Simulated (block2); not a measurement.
# OF2 (oxygen difluoride): DMRG/ANO-RCC-MB

Aim: the vertical ionisation energy of OF2 (oxygen difluoride) at DMRG/ANO-RCC-MB, from 2 runs. Input form: a Python script.

The calculation is run with block2 0.5.4.

3 further runs of the same task are left out: 1 that didn't finish, 2 set aside as unsound or not needed.

**Experimental background.**

Oxygen difluoride, F₂O: measured properties of the free molecule

Oxygen difluoride is a bent molecule of C₂ᵥ symmetry, in which two equal single bonds join the fluorine atoms to a central oxygen that keeps two lone pairs. All values here are for the gas and come from reference works.

Microwave spectroscopy gives an equilibrium O–F distance of 1.4053 Å and an equilibrium F–O–F angle of 103.07° [6]. Another compilation lists 1.42 Å [5], an older value that is too long by about 0.015 Å. The angle hardly changes between compilations: 103.1° for the effective r₀ structure [4] and 103.2° [5].

Because the two fluorine atoms lie close to the axis of least inertia, the molecule is a near-prolate asymmetric top. Its rotational constants in the ground vibrational level are A₀ = 1.961 cm⁻¹, B₀ = 0.363 cm⁻¹ and C₀ = 0.306 cm⁻¹ [4].

Although the bonds are polar, the total dipole moment is small, listed as 0.297 D [7] and 0.30 D [8]. A further entry of 0.2 D [5] is old and coarse, and is too low.

The bonds are weak, and the molecule lies slightly above its elements in enthalpy. The formation enthalpy of the ideal gas at 0 K is 6.40 ± 0.38 kcal/mol [3]. The standard enthalpy of formation is given as 24.7 kJ/mol [1], or about 5.9 kcal/mol; an older compiled value at 298.15 K is 5.5 kcal/mol [2], which is somewhat low. The step from 6.40 to 5.9 kcal/mol is about what the heat contents of the molecule and its elements require between 0 K and room temperature. Zero-point energy matters here: it raises the 0 K formation enthalpy by roughly 0.7 kcal/mol over the static reaction energy, which is more than the quoted uncertainty.

Sources

[1] a printed reference work, on thermochemical data of elements and inorganic compounds
[2] a printed reference work, on heats and free energies of formation, inorganic compounds
[3] a printed reference work, on enthalpies of formation of small gas molecules
[4] a printed reference work, on rotational constants and geometry of small molecules
[5] a printed reference work, on dipole moments and bond data of small molecules
[6] a printed reference work, on gas-phase molecular structures of inorganic molecules
[7] a printed reference work, on dielectric and surface properties of inorganic substances
[8] a printed reference work, on bond lengths and dipole moments of small molecules

This is context; the session makes no direct comparison.

## 1. The structure to begin with

OF2: 3 atoms, total charge 0, spin state singlet. SMILES: `FOF`. The shape is that of a GFN2-xTB optimisation.

Bond lengths: F1–O2 1.366 Å, O2–F3 1.366 Å. Angles: F1–O2–F3 106.0°.

## 2. A single-point energy at DMRG/ANO-RCC-MB

block2_dmrg.py

```python
import numpy as np
from pyscf import cc, dft, gto, lo, mcscf, mp, scf
from pyblock2._pyscf.ao2mo import integrals as itg
from pyblock2.driver.core import DMRGDriver, SymmetryTypes
from scipy.stats import linregress

geom = """
F
O 1 1.365612
F 2 1.366365 1 105.97586
"""
mol = gto.M(
    atom=geom,
    basis="ano-rcc-mb",
    verbose=3,
    max_memory=2000,
)
print("basis functions         : %d" % (mol.nao))
mf = scf.RHF(mol)
mf.conv_tol = 1e-10
mf.max_cycle = 200
mf.kernel()
if not mf.converged:
    mf = mf.newton().run(mf.mo_coeff, mf.mo_occ)
print(f"E(SCF)                  : {mf.e_tot:.10f}")
# MP2, CCSD and CCSD(T) with the same frozen core
ref = mf
pt = mp.MP2(ref, frozen=3).run()
mycc = cc.CCSD(ref, frozen=3)
mycc.max_cycle = 150
mycc.kernel()
print(f"E(MP2)                  : {pt.e_tot:.10f}")
if mycc.converged:
    print(f"E(CCSD)                 : {mycc.e_tot:.10f}")
    print("E(CCSD(T))              : %.10f" % (mycc.e_tot + mycc.ccsd_t()))
    print(f"T1                      : {mycc.get_t1_diagnostic():.4f}")
# a few density functionals on the same geometry and basis
ks = dft.RKS(mol, xc="wb97x").set(conv_tol=1e-9, verbose=3).run()
if ks.converged:
    print(f"E(wB97X)                : {ks.e_tot:.8f}")
ks = dft.RKS(mol, xc="hse06").set(conv_tol=1e-9, verbose=3).run()
if ks.converged:
    print("E(HSE06)                : %.8f" % (ks.e_tot))
ks = dft.RKS(mol, xc="bhandhlyp").set(conv_tol=1e-9, verbose=3).run()
if ks.converged:
    print(f"E(BHLYP)                : {ks.e_tot:.8f}")
ks = dft.RKS(mol, xc="camb3lyp").set(conv_tol=1e-9, verbose=3).run()
if ks.converged:
    print(f"E(CAM-B3LYP)            : {ks.e_tot:.8f}")
# localise doubly occupied and virtual orbitals apart
mo = mf.mo_coeff.copy()
for a, b in ((3, 13), (13, 15)):
    if b - a > 1:
        mo[:, a:b] = lo.Boys(mol, mo[:, a:b]).kernel()
mf.mo_coeff = mo
ncas, n_elec, spin, ecore, h1e, g2e, orb_sym = itg.get_rhf_integrals(mf, ncore=3, ncas=12, pg_symm=False, g2e_symm=1)
dmrg = DMRGDriver(scratch="./tmp", symm_type=SymmetryTypes.SU2, stack_mem=1500 << 20, n_threads=1)
# orbital ordering
idx = dmrg.orbital_reordering(h1e, g2e, method="fiedler")
print("orbital order:", idx.tolist())
h1e = h1e[np.ix_(idx, idx)]
g2e = g2e[np.ix_(idx, idx, idx, idx)]
orb_sym = np.array(orb_sym)[idx]
dmrg.initialize_system(n_sites=ncas, n_elec=n_elec, spin=spin, orb_sym=orb_sym)
mpo = dmrg.get_qc_mpo(h1e=h1e, g2e=g2e, ecore=ecore, iprint=0)
occs = np.array([1.8] * 10 + [0.2] * 2)[idx]
psi = dmrg.get_random_mps(tag="GS", bond_dim=25, nroots=1, occs=occs)
bond_dims = [25] * 2 + [50] * 4 + [100] * 4
noises = [0.0001] * 2 + [0.0001] * 4 + [1e-05] * 4 + [0]
thrds = [1e-07] * 10
e = dmrg.dmrg(mpo, psi, n_sweeps=16, tol=1e-07, bond_dims=bond_dims, noises=noises, thrds=thrds, iprint=2)
ms, dws, es = dmrg.get_dmrg_results()
print("max discarded weight    : %.3e" % (dws[-1]))
print("E(final)                : %.10f" % (e))
dm1 = dmrg.get_1pdm(psi)
print("occupation numbers      :", np.round(np.linalg.eigvalsh(dm1)[::-1], 5).tolist())
c_act = mf.mo_coeff[:, 3:15][:, idx]
dm_ao = c_act @ dm1 @ c_act.T + 2 * mf.mo_coeff[:, :3] @ mf.mo_coeff[:, :3].T
print("dipole moment (debye)   :", np.round(scf.hf.dip_moment(mol, dm_ao, verbose=0), 4).tolist())
print(f"largest bipartite entropy: {max(dmrg.get_bipartite_entanglement(psi)):.4f}")
# reverse schedule: lower the bond dimension without noise and extrapolate in the discarded weight
psi = dmrg.adjust_mps(psi, dot=2)[0]
back = [90, 75, 60, 45]
dmrg.dmrg(mpo, psi, n_sweeps=4 * len(back), tol=0, bond_dims=[m for m in back for _ in range(4)], noises=[0] * (4 * len(back)), thrds=[1e-9] * (4 * len(back)), iprint=1)
ms, dws, es = dmrg.get_dmrg_results()
ms, dws, es = ms[3::4], dws[3::4], np.array(es)[3::4, 0]
fit = linregress(dws, es)
print("bond dimensions         :", np.round(ms, 1).tolist())
print("DW(M)                   :", np.round(dws, 12).tolist())
print("E(M)                    :", np.round(es, 9).tolist())
print("extrapolated energy     : %.8f" % (fit.intercept))
print("extrapolation error     : %.3e" % (abs(fit.intercept - es.min()) / 5))
# exact diagonalisation in the same space
ci = mcscf.CASCI(mf, 12, (10, 10))
ci.fix_spin_(ss=0)
ci.fcisolver.conv_tol = 1e-10
ci.fcisolver.max_cycle = 200
ci.kernel()
print(f"exact diagonalisation   : {ci.e_tot:.10f}")
```

Started as:

```bash
python block2_dmrg.py
```

What it wrote:

```text
basis functions         : 15
[... 38 lines left out ...]
 --> Site =    4-   5 .. Mmps =   25 Ndav =   8 E =   -273.4531292405 Error = 6.84e-09 FLOPS = 1.83e+09 Tdav = 0.00 T = 0.01
[... 25 lines left out ...]
 <-- Site =    0-   1 .. Mmps =   14 Ndav =   5 E =   -273.5153764212 Error = 2.04e-22 FLOPS = 4.36e+08 Tdav = 0.00 T = 0.00
[... 34 lines left out ...]
 <-- Site =    5-   6 .. Mmps =   50 Ndav =   2 E =   -273.5155254634 Error = 1.46e-08 FLOPS = 5.24e+09 Tdav = 0.00 T = 0.05
[... 34 lines left out ...]
 <-- Site =   10-  11 .. Mmps =    3 Ndav =   1 E =   -273.5155255774 Error = 0.00e+00 FLOPS = 8.11e+08 Tdav = 0.00 T = 0.00
[... 25 lines left out ...]
 --> Site =    6-   7 .. Mmps =  100 Ndav =   2 E =   -273.5155256324 Error = 4.12e-13 FLOPS = 6.32e+09 Tdav = 0.00 T = 0.08
[... 34 lines left out ...]
 --> Site =    1-   2 .. Mmps =   10 Ndav =   1 E =   -273.5155256324 Error = 0.00e+00 FLOPS = 3.54e+09 Tdav = 0.00 T = 0.01
[... 25 lines left out ...]
 <-- Site =    3-   4 .. Mmps =  100 Ndav =   1 E =   -273.5155256324 Error = 3.87e-14 FLOPS = 5.68e+09 Tdav = 0.00 T = 0.02
[... 17 lines left out ...]
 --> Site =    5-   6 .. Mmps =   54 Ndav =   2 E =   -273.5155256399 Error = 1.88e-20 FLOPS = 6.70e+09 Tdav = 0.00 T = 0.07
 --> Site =    6-   7 .. Mmps =   46 Ndav =   1 E =   -273.5155256399 Error = 1.62e-20 FLOPS = 5.49e+09 Tdav = 0.00 T = 0.05
 --> Site =    7-   8 .. Mmps =   40 Ndav =   1 E =   -273.5155256399 Error = 1.05e-20 FLOPS = 4.18e+09 Tdav = 0.00 T = 0.01
 --> Site =    8-   9 .. Mmps =   29 Ndav =   1 E =   -273.5155256399 Error = 1.18e-20 FLOPS = 2.73e+09 Tdav = 0.00 T = 0.01
 --> Site =    9-  10 .. Mmps =   16 Ndav =   1 E =   -273.5155256399 Error = 5.78e-21 FLOPS = 1.06e+09 Tdav = 0.00 T = 0.00
 --> Site =   10-  11 .. Mmps =    6 Ndav =   1 E =   -273.5155256399 Error = 3.55e-22 FLOPS = 1.26e+08 Tdav = 0.00 T = 0.00
[... 11 lines left out ...]
dipole moment (debye)   : [-0.0224, -0.0, 0.0285]
[... 29 lines left out ...]
Sweep =    9 | Direction =  forward | Bond dimension =   60 | Noise =  0.00e+00 | Dav threshold =  1.00e-09
Time elapsed =      1.468 | E =    -273.5155256411 | DE = 1.42e-14 | DW = 3.02873e-20

Sweep =   10 | Direction = backward | Bond dimension =   60 | Noise =  0.00e+00 | Dav threshold =  1.00e-09
Time elapsed =      1.613 | E =    -273.5155256411 | DE = -2.84e-14 | DW = 2.16585e-20

Sweep =   11 | Direction =  forward | Bond dimension =   60 | Noise =  0.00e+00 | Dav threshold =  1.00e-09
Time elapsed =      1.763 | E =    -273.5155256411 | DE = 1.42e-14 | DW = 1.32249e-20

Sweep =   12 | Direction = backward | Bond dimension =   45 | Noise =  0.00e+00 | Dav threshold =  1.00e-09
Time elapsed =      1.908 | E =    -273.5155256411 | DE = -5.97e-13 | DW = 1.43078e-13

Sweep =   13 | Direction =  forward | Bond dimension =   45 | Noise =  0.00e+00 | Dav threshold =  1.00e-09
Time elapsed =      2.047 | E =    -273.5155256411 | DE = -1.42e-14 | DW = 1.16941e-18

Sweep =   14 | Direction = backward | Bond dimension =   45 | Noise =  0.00e+00 | Dav threshold =  1.00e-09
Time elapsed =      2.183 | E =    -273.5155256411 | DE = 4.26e-14 | DW = 3.64660e-19

Sweep =   15 | Direction =  forward | Bond dimension =   45 | Noise =  0.00e+00 | Dav threshold =  1.00e-09
Time elapsed =      2.321 | E =    -273.5155256411 | DE = 0.00e+00 | DW = 2.68926e-18

bond dimensions         : [90, 75, 60, 45]
DW(M)                   : [0.0, 0.0, 0.0, 0.0]
E(M)                    : [-273.515525641, -273.515525641, -273.515525641, -273.515525641]
extrapolated energy     : -273.51552564
extrapolation error     : 1.023e-13
CASCI E = -273.515525641689  E(CI) = -107.903083312411  S^2 = 0.0000000
exact diagonalisation   : -273.5155256417
```

Wall time 15 s (1 thread of Intel Xeon 6975P-C (Granite Rapids), shared host); peak memory 0.34 GiB.

## 3. The doublet cation: the energy at DMRG/ANO-RCC-MB

run_dmrg.py

```python
import numpy as np
from pyscf import cc, dft, gto, mcscf, mp, scf
from pyblock2._pyscf.ao2mo import integrals as itg
from pyblock2.driver.core import DMRGDriver, SymmetryTypes

mol = gto.M(atom="""
F      0.956190    -0.330530     0.490900
O      0.000730     0.544900     0.060070
F     -0.956920    -0.214370    -0.550970
""", basis="ano-rcc-mb", charge=1, spin=1, verbose=3)
print("nao = %d" % (mol.nao))
mf = scf.ROHF(mol)
mf.conv_tol = 1e-10
mf.max_cycle = 200
mf.kernel()
if not mf.converged:
    mf = mf.newton().run(mf.mo_coeff, mf.mo_occ)
print(f"E(SCF) = {mf.e_tot:.10f}")
ref = scf.UHF(mol).run(mf.make_rdm1(), conv_tol=1e-10)
pt = mp.MP2(ref, frozen=3).run()
mycc = cc.CCSD(ref, frozen=3)
mycc.max_cycle = 150
mycc.kernel()
print(f"E(MP2) = {pt.e_tot:.10f}")
if mycc.converged:
    print("CCSD total energy = %.10f" % (mycc.e_tot))
    print(f"CCSD(T) total energy = {mycc.e_tot + mycc.ccsd_t():.10f}")
ks = dft.UKS(mol, xc="wb97x").set(conv_tol=1e-9, verbose=3).run(mf.make_rdm1())
if ks.converged:
    print(f"E(wB97X) = {ks.e_tot:.8f}")
ks = dft.UKS(mol, xc="hse06").set(conv_tol=1e-9, verbose=3).run(mf.make_rdm1())
if ks.converged:
    print("E(HSE06) = %.8f" % (ks.e_tot))
ks = dft.UKS(mol, xc="bhandhlyp").set(conv_tol=1e-9, verbose=3).run(mf.make_rdm1())
if ks.converged:
    print(f"E(BHLYP) = {ks.e_tot:.8f}")
ks = dft.UKS(mol, xc="camb3lyp").set(conv_tol=1e-9, verbose=3).run(mf.make_rdm1())
if ks.converged:
    print("E(CAM-B3LYP) = %.8f" % (ks.e_tot))
occ_no, mo = mcscf.addons.make_natural_orbitals(mp.MP2(mf.to_uhf(), frozen=3).run())
mf.mo_coeff = mo
ncas, n_elec, spin, ecore, h1e, g2e, orb_sym = itg.get_rhf_integrals(mf, ncore=3, ncas=12, pg_symm=False, g2e_symm=1)
dmrg = DMRGDriver(scratch="./tmp", symm_type=SymmetryTypes.SU2, stack_mem=1500 << 20, n_threads=1)
idx = dmrg.orbital_reordering(h1e, g2e, method="fiedler")
print("orbital order:", idx.tolist())
h1e = h1e[np.ix_(idx, idx)]
g2e = g2e[np.ix_(idx, idx, idx, idx)]
orb_sym = np.array(orb_sym)[idx]
dmrg.initialize_system(n_sites=ncas, n_elec=n_elec, spin=spin, orb_sym=orb_sym)
mpo = dmrg.get_qc_mpo(h1e=h1e, g2e=g2e, ecore=ecore, iprint=0)
occs = np.array([1.8] * 9 + [1.0] * 1 + [0.2] * 2)[idx]
psi = dmrg.get_random_mps(tag="GS", bond_dim=75, nroots=1, occs=occs)
bond_dims = [75] * 3 + [100] * 2
noises = [0.0001] * 3 + [1e-05] * 2 + [0]
thrds = [1e-09] * 5
e = dmrg.dmrg(mpo, psi, n_sweeps=11, tol=1e-07, bond_dims=bond_dims, noises=noises, thrds=thrds, iprint=1)
ms, dws, es = dmrg.get_dmrg_results()
print("max discarded weight = %.3e" % (dws[-1]))
print(f"E(final) = {e:.10f}")
dm1 = dmrg.get_1pdm(psi)
print("NOONs =", np.round(np.linalg.eigvalsh(dm1)[::-1], 5).tolist())
c_act = mf.mo_coeff[:, 3:15][:, idx]
dm_ao = c_act @ dm1 @ c_act.T + 2 * mf.mo_coeff[:, :3] @ mf.mo_coeff[:, :3].T
print("dipole / D =", np.round(scf.hf.dip_moment(mol, dm_ao, verbose=0), 4).tolist())
print(f"largest bipartite entropy = {max(dmrg.get_bipartite_entanglement(psi)):.4f}")
csf, coef = dmrg.get_csf_coefficients(psi, cutoff=0.1, iprint=1)
print(f"c0^2 = {np.max(np.abs(coef)) ** 2:.4f}")
ci = mcscf.CASCI(mf, 12, (10, 9))
ci.fix_spin_(ss=0.75)
ci.fcisolver.conv_tol = 1e-10
ci.fcisolver.max_cycle = 200
ci.kernel()
print(f"exact diagonalisation = {ci.e_tot:.10f}")
```

Started as:

```bash
python run_dmrg.py
```

What it wrote:

```text
nao = 15
converged SCF energy = -272.825961737596
E(SCF) = -272.8259617376
converged SCF energy = -272.833787560397  <S^2> = 0.9802168  2S+1 = 2.2183028
E(UMP2) = -272.914932280912  E_corr = -0.0811447205152292
E(SCS-UMP2) = -272.919192506091  E_corr = -0.0854049456939254
E(UCCSD) = -272.9835989019149  E_corr = -0.1498113415182777
E(MP2) = -272.9149322809
CCSD total energy = -272.9835989019
UCCSD(T) correction = -0.00373538438473841
CCSD(T) total energy = -272.9873342863
converged SCF energy = -273.971047539409  <S^2> = 0.75175612  2S+1 = 2.0017554
E(wB97X) = -273.97104754
converged SCF energy = -273.800359026481  <S^2> = 0.75108172  2S+1 = 2.0010814
E(HSE06) = -273.80035903
converged SCF energy = -273.892889553063  <S^2> = 0.75650504  2S+1 = 2.0064945
E(BHLYP) = -273.89288955
converged SCF energy = -273.966244205541  <S^2> = 0.75129586  2S+1 = 2.0012954
E(CAM-B3LYP) = -273.96624421
E(UMP2) = -272.927309352091  E_corr = -0.101347614495191
E(SCS-UMP2) = -272.934605623663  E_corr = -0.108643886067399
orbital order: [3, 1, 5, 6, 2, 4, 0, 9, 7, 10, 11, 8]

Sweep =    0 | Direction =  forward | Bond dimension =   75 | Noise =  1.00e-04 | Dav threshold =  1.00e-09
Time elapsed =      0.239 | E =    -272.9767247288 | DW = 1.43850e-07

Sweep =    1 | Direction = backward | Bond dimension =   75 | Noise =  1.00e-04 | Dav threshold =  1.00e-09
Time elapsed =      0.583 | E =    -272.9908949806 | DE = -1.42e-02 | DW = 1.61177e-06

Sweep =    2 | Direction =  forward | Bond dimension =   75 | Noise =  1.00e-04 | Dav threshold =  1.00e-09
Time elapsed =      1.010 | E =    -272.9913311483 | DE = -4.36e-04 | DW = 1.74523e-06

Sweep =    3 | Direction = backward | Bond dimension =  100 | Noise =  1.00e-05 | Dav threshold =  1.00e-09
Time elapsed =      1.490 | E =    -272.9913712841 | DE = -4.01e-05 | DW = 2.77313e-07

Sweep =    4 | Direction =  forward | Bond dimension =  100 | Noise =  1.00e-05 | Dav threshold =  1.00e-09
Time elapsed =      2.009 | E =    -272.9913724096 | DE = -1.13e-06 | DW = 1.23265e-07

Sweep =    5 | Direction = backward | Bond dimension =  100 | Noise =  0.00e+00 | Dav threshold =  1.00e-08
Time elapsed =      2.463 | E =    -272.9913727942 | DE = -3.85e-07 | DW = 5.36930e-08

Sweep =    6 | Direction =  forward | Bond dimension =  100 | Noise =  0.00e+00 | Dav threshold =  1.00e-08
Time elapsed =      2.898 | E =    -272.9913728106 | DE = -1.64e-08 | DW = 5.22127e-08

max discarded weight = 5.221e-08
E(final) = -272.9913728106
NOONs = [1.99886, 1.99821, 1.99562, 1.98906, 1.98766, 1.96515, 1.96001, 1.90746, 1.90109, 1.07256, 0.11963, 0.10468]
dipole / D = [0.0011, 0.2073, 0.0233]
largest bipartite entropy = 0.7583
mps center changed (temporarily)
DTRIE T =      0.001
Number of CSF =          7 (cutoff =       0.1)
Sum of weights of included CSF =    0.902975449396812

CSF          0 2222222-2002  =    0.869915957590170
CSF          1 222-22222002  =   -0.260141444089660
CSF          2 222-2222+-02  =   -0.151691513575935
CSF          3 222-222220+-  =    0.129466377632524
CSF          4 22-222222+0-  =   -0.119894123985629
CSF          5 2222222-++--  =   -0.118853008083597
CSF          6 22-22222+0-2  =    0.101368675973837
c0^2 = 0.7568
CASCI E = -272.991372820339  E(CI) = -107.377581996605  S^2 = 0.7500000
exact diagonalisation = -272.9913728203
```

It took 18 s on 1 thread of Intel Xeon 6975P-C (Granite Rapids), shared host; peak memory 0.33 GiB.

## 4. Summary of results

Level: DMRG/ANO-RCC-MB, 3 core orbitals frozen.

```
                                                                       quantity          value
                                           run 1, DMRG/ANO-RCC-MB: total energy  -273.51553 Eh
run 1, DMRG/ANO-RCC-MB: dipole moment (of the density that the program reports)         0.04 D
                         run 1, DMRG/ANO-RCC-MB: T1 diagnostic of the CCSD step          0.010
                                                   doublet cation: total energy  -272.99137 Eh
                             vertical ionisation energy (to the doublet cation)      14.263 eV
```

The vertical ionisation energy comes to 14.26 eV (329 kcal/mol). In a minimal basis such a difference can be off by several eV, whatever the method. The basis (run 1, DMRG/ANO-RCC-MB) was made for a relativistic Hamiltonian, but the run is non-relativistic. The basis (doublet cation) was made for a relativistic Hamiltonian, but the run is non-relativistic.
